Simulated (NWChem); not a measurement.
# One shape, several levels: SOF2 (thionyl fluoride)

Aim: a comparison of 6 runs (BLYP/aug-cc-pVDZ, PBE/aug-cc-pVDZ, SVWN5/aug-cc-pVDZ, TPSS/aug-cc-pVDZ, revPBE/aug-cc-pVDZ, CCSD(T)/aug-cc-pVDZ) of SOF2 (thionyl fluoride). 

Program for the calculation: NWChem 7.3.0.

**Experimental background.**

Rotational spectroscopy of the gas gives, in the A-reduction, $A = 8614.8$ MHz, $B = 8356.95$ MHz and $C = 4952.94$ MHz, as compiled in a reference work [4]. These constants include vibrational averaging, which usually leaves them a few tenths of a percent below those of the static equilibrium structure. That difference far exceeds the last digits quoted, so a calculation without vibrational corrections should not be judged by them.

The molecule is pyramidal, with sulfur at the apex. Compiled bond lengths are $141.2$ pm for S–O [1] and $1.585 \pm 0.005$ Å for S–F [2]. The F–S–O angle is $106.8^\circ$ [1] and the F–S–F angle $92.8 \pm 1^\circ$ [2]. A rigid molecule built from these four values, with the most abundant isotopes, reproduces the three rotational constants to roughly $0.1\,\%$. This shows that the figures are mutually consistent, but not that they are independent.

The total dipole moment is $1.63$ D, also a compiled value [3]. By symmetry it lies in the mirror plane that contains the S–O bond.

The F 1s binding energy depends most on an outside calibration. Gas-phase photoelectron spectroscopy with Mg K$\alpha$ radiation puts it at $693.6$ eV, on a scale where F 1s of CHF$_3$ lies at $694.4$ eV [5]. Any revision of that reference moves the value equally. A Hartree–Fock orbital energy omits the relaxation around the core hole and so overestimates the binding energy.

Sources

[1] a printed reference work, on bond angles and electron pair repulsion in molecules
[2] a printed reference work, on bond lengths and angles of inorganic molecules
[3] a printed reference work, on dielectric and dipole properties of inorganic substances
[4] a printed reference work, on rotational and centrifugal distortion constants of asymmetric rotors
[5] a printed reference work, on fluorine core-level binding energies from photoelectron spectroscopy

The runs below aren't set against these values.

### 1 The molecule

The species is SOF2 (4 atoms), meant as a singlet with charge 0. SMILES: `O=S(F)F`. The coordinates come from a PBE0-D4/def2-TZVP relaxation.

Bond lengths: O1–S2 1.419 Å, S2–F3 1.588 Å, S2–F4 1.588 Å. Angles: O1–S2–F3 106.5°, O1–S2–F4 106.4°, F3–S2–F4 93.0°.

### 2 Energy and gradient at BLYP/aug-cc-pVDZ (run 1)

m1.xyz

```xyz
4
F2OS BLYP
O      0.932400     0.066600    -1.017800
S     -0.151300    -0.426200    -0.245700
F     -1.124400     0.804200     0.000400
F      0.343300    -0.444600     1.263100
```

run.py

```python
from ase.io import read
from ase.calculators.nwchem import NWChem

mol = read('m1.xyz')

calc = NWChem(
    label='m1',
    theory='dft',
    memory='2200 mb',
    basis='aug-cc-pVDZ',
    basispar='spherical bse',
    dft={'xc': 'becke88 lyp', 'mult': '1', 'grid': 'fine', 'convergence': 'energy 1e-08', 'iterations': '100', 'mulliken': None, 'print': 'low'},
)
mol.calc = calc

forces = mol.get_forces()
print("Total energy (eV):", round(mol.get_potential_energy(), 6))
print("forces (eV/A):")
for s, f in zip(mol.symbols, forces):
    print(f"{s:2s} {f[0]:10.5f} {f[1]:10.5f} {f[2]:10.5f}")
```

The run is started by

```sh
export ASE_NWCHEM_COMMAND="nwchem PREFIX.nwi > PREFIX.nwo"
python run.py
```

Output:

```text
Total energy (eV): -18315.491902
forces (eV/A):
O     3.58006    1.57465   -2.60417
S    -2.52189   -4.01102   -1.03435
F    -2.12363    2.57522    0.44747
F     1.06541   -0.13889    3.19105
```

The calculator wrote m1.nwi:

```
title "m1"

permanent_dir m1

scratch_dir m1

start m1

geometry units angstrom nocenter noautosym noautoz
  O  9.3240000000000001e-01 6.6600000000000006e-02 -1.0178000000000000e+00
  S  -1.5129999999999999e-01 -4.2620000000000002e-01 -2.4570000000000000e-01
  F  -1.1244000000000001e+00 8.0420000000000003e-01 4.0000000000000002e-04
  F  3.4329999999999999e-01 -4.4460000000000000e-01 1.2630999999999999e+00
end

memory 2200 mb

basis spherical bse noprint
   * library aug-cc-pVDZ
end

dft
  xc becke88 lyp
  mult 1
  grid fine
  convergence energy 1e-08
  iterations 100
  mulliken
  print low
end

task dft gradient
```

m1.nwo:

```text
Northwest Computational Chemistry Package (NWChem) 7.3.0
             --------------------------------------------------------

           Job information
           ---------------

    nwchem branch   = 7.3.0
    use scalapack   = T
    input           = m1.nwi
    prefix          = m1.
    data base       = m1/m1.db
    status          = startup
    nproc           =        1

           Memory information
           ------------------

[... 5 lines left out ...]
    hardfail = no
[... 37 lines left out ...]
            Nuclear Dipole moment (a.u.)
[... 77 lines left out ...]
         Total DFT energy =     -673.081918198274
[... 1 line left out ...]
           Coulomb energy =      503.754774157770
[... 1 line left out ...]
 Nuclear repulsion energy =      193.929531180000
[... 27 lines left out ...]
                         DFT ENERGY GRADIENTS

    atom               coordinates                        gradient
                 x          y          z           x          y          z
   1 O       1.761981   0.125856  -1.923363   -0.069621  -0.030622   0.050643
   2 S      -0.285916  -0.805401  -0.464306    0.049043   0.078002   0.020115
   3 F      -2.124808   1.519718   0.000756    0.041298  -0.050080  -0.008702
   4 F       0.648743  -0.840172   2.386913   -0.020719   0.002701  -0.062056

 Task  times  cpu:       64.4s     wall:       64.4s
 Total times  cpu:       64.5s     wall:       64.5s
```

Run time: 66 s. Hardware: 1 thread of Intel Xeon Platinum 8259CL at 2.50GHz (Skylake/Cascade Lake), shared host; peak memory 0.12 GiB.

### 3 Energy and gradient at PBE/aug-cc-pVDZ (run 2)

f2os.nw

```
start f2os
memory 2200 mb
charge 0

geometry units angstrom noautosym nocenter noautoz
   O     0.932400    0.066600   -1.017800
   S    -0.151300   -0.426200   -0.245700
   F    -1.124400    0.804200    0.000400
   F     0.343300   -0.444600    1.263100
end

basis "ao basis" spherical bse
   * library aug-cc-pVDZ
end

dft
   xc xpbe96 cpbe96
   grid fine
   convergence energy 1e-08
   iterations 100
   mulliken
   print low
end

task dft gradient
```

The run is started by

```sh
nwchem f2os.nw > f2os.out
```

Output:

```text
[...]
 d= 0,ls=0.0,diis     1   -672.4892351708 -8.66D+02  2.46D-02  1.76D+00     5.5
[...]
 d= 0,ls=0.0,diis    11   -672.6803050031 -1.60D-09  1.90D-07  1.21D-09    41.2
         Total DFT energy =     -672.680305003096
      One electron energy =    -1315.601166268989
           Coulomb energy =      503.777623345411
    Exchange-Corr. energy =      -54.786293259518
 Nuclear repulsion energy =      193.929531180000
[...]
      Total Density - Mulliken Population Analysis
     ---------------------------------------------
    Atom       Charge   Shell Charges
 -----------   ------   -------------------------------------------------------
    1 O    8     8.52   2.01  0.86  1.02  0.15  2.80  1.54  0.09  0.02  0.02
    2 S   16    14.71   2.00  2.04  1.03  0.61  0.03  6.01  2.03  0.43 -0.02  0.55 -0.01
    3 F    9     9.38   2.01  0.90  1.05  0.08  3.31  1.91  0.11  0.00  0.02
    4 F    9     9.38   2.01  0.90  1.05  0.08  3.31  1.91  0.11  0.00  0.02
[...]
                         DFT ENERGY GRADIENTS
    atom               coordinates                        gradient
                 x          y          z           x          y          z
   1 O       1.761981   0.125856  -1.923363   -0.065216  -0.028810   0.047315
   2 S      -0.285916  -0.805401  -0.464306    0.047140   0.070718   0.015123
   3 F      -2.124808   1.519718   0.000756    0.036225  -0.044093  -0.007829
   4 F       0.648743  -0.840172   2.386913   -0.018149   0.002185  -0.054609
 Task  times  cpu:       61.9s     wall:       61.9s
 Total times  cpu:       61.9s     wall:       61.9s
```

Wall time 63 s (1 thread of Intel Xeon Platinum 8259CL at 2.50GHz (Skylake/Cascade Lake), shared host); peak memory 0.12 GiB.

Runs 3 to 4 aren't shown in full; the table further down has their settings and results.

### 4 Energy and gradient at revPBE/aug-cc-pVDZ (run 5)

f2os.nw

```
START f2os
TITLE "F2OS gradient"
memory 2200 mb

GEOMETRY noautosym nocenter noautoz
   O        0.932400       0.066600      -1.017800
   S       -0.151300      -0.426200      -0.245700
   F       -1.124400       0.804200       0.000400
   F        0.343300      -0.444600       1.263100
END

BASIS spherical bse
   * library aug-cc-pVDZ
END

DFT
   xc revpbe cpbe96
   grid fine
   convergence energy 1e-08
   iterations 100
   mulliken
   noprint "final vectors analysis"
END

TASK dft gradient
```

The run is started by

```sh
nwchem f2os.nw > f2os.out
```

Output:

```text
[...]
          Wavefunction type:  closed shell.
          No. of atoms     :     4
          No. of electrons :    42
[...]
          Charge           :     0
          Spin multiplicity:     1
[...]
          AO basis - number of functions:    96
[...]
              XC Information
              --------------
                        RevPBE Exchange Functional  1.000
            Perdew 1991 LDA Correlation Functional  1.000 local
           PerdewBurkeErnz. Correlation Functional  1.000 non-local
[...]
 d= 0,ls=0.0,diis     1   -672.7548245928 -8.67D+02  2.41D-02  1.70D+00     5.7
[...]
 d= 0,ls=0.0,diis    11   -672.9434567267 -1.91D-09  1.76D-07  9.10D-10    43.4
         Total DFT energy =     -672.943456726671
      One electron energy =    -1315.644399805922
           Coulomb energy =      503.829027979880
    Exchange-Corr. energy =      -55.057616080629
 Nuclear repulsion energy =      193.929531180000
[...]
  wavefunction    = closed shell
                         DFT ENERGY GRADIENTS
    atom               coordinates                        gradient
                 x          y          z           x          y          z
   1 O       1.761981   0.125856  -1.923363   -0.068893  -0.030013   0.050398
   2 S      -0.285916  -0.805401  -0.464306    0.049107   0.074132   0.016212
   3 F      -2.124808   1.519718   0.000756    0.039192  -0.046995  -0.008099
   4 F       0.648743  -0.840172   2.386913   -0.019406   0.002877  -0.058512
[...]
```

Run time: 65 s. Hardware: 1 thread of Intel Xeon Platinum 8259CL at 2.50GHz (Skylake/Cascade Lake), shared host; peak memory 0.12 GiB.

### 5 The energy at CCSD(T)/aug-cc-pVDZ (run 6)

f2os.nw

```
start f2os
title "F2OS"
memory 2200 mb
charge 0

geometry noautosym nocenter noautoz
  O        0.932400       0.066600      -1.017800
  S       -0.151300      -0.426200      -0.245700
  F       -1.124400       0.804200       0.000400
  F        0.343300      -0.444600       1.263100
end

basis spherical bse
  * library aug-cc-pVDZ
end

scf
  thresh 1e-08
  maxiter 80
  noprint "final vectors analysis"
end

ccsd
  freeze core 8
  maxiter 60
end

task ccsd(t) energy
```

The run is started by

```sh
nwchem f2os.nw > f2os.out
```

Output:

```text
[...]
  functions       =    96
[...]
  wavefunction    = RHF
[...]
         Total SCF energy =   -671.238168669140
      One-electron energy =  -1315.014215328385
      Two-electron energy =    449.846515479244
 Nuclear repulsion energy =    193.929531180000
        Time for solution =     62.8s
[...]
 Total MP2 energy:           -672.002385016824519
[...]
             energy      energy      error      ampl     ampl      Block
                                                time     time      time
[...]
 Total CCSD energy:           -672.005658664060661
[...]
 Total CCSD+T(CCSD) energy:           -672.035092368118285
[...]
 Total CCSD(T) energy:                -672.031910392445525
[...]
```

Run time: 6 min. Hardware: 1 thread of Intel Xeon Platinum 8259CL at 2.50GHz (Skylake/Cascade Lake), shared host; peak memory 0.32 GiB.

### 6 The series

```tsv
run	level	task	integration grid	energy (Eh)	largest force (eV/Å)	wall time
1	BLYP/aug-cc-pVDZ	gradient	fine	-673.081918	4.850	66 s
2	PBE/aug-cc-pVDZ	gradient	fine	-672.680305	4.439	63 s
3	SVWN5/aug-cc-pVDZ	gradient	fine	-669.964799	3.625	58 s
4	TPSS/aug-cc-pVDZ	gradient	fine	-673.147145	4.230	69 s
5	revPBE/aug-cc-pVDZ	gradient	fine	-672.943457	4.653	65 s
6	CCSD(T)/aug-cc-pVDZ	energy	–	-672.031910	–	6 min
```

### 7 Outcome

| quantity | value |
| --- | --- |
| run 6: total energy | -672.03191 Eh |
| run 6: correlation energy (8 core orbitals frozen) | -793.7 mEh |
| run 6: (T) correction | -26.25 mEh |

In words: Over runs 3, 4, 5 the dipole moment (its size) runs from 1.52 D (revPBE/aug-cc-pVDZ) to 1.56 D (SVWN5/aug-cc-pVDZ). Totals of different functionals can't be ranked against each other. All runs together took 11 min, the longest 6 min.
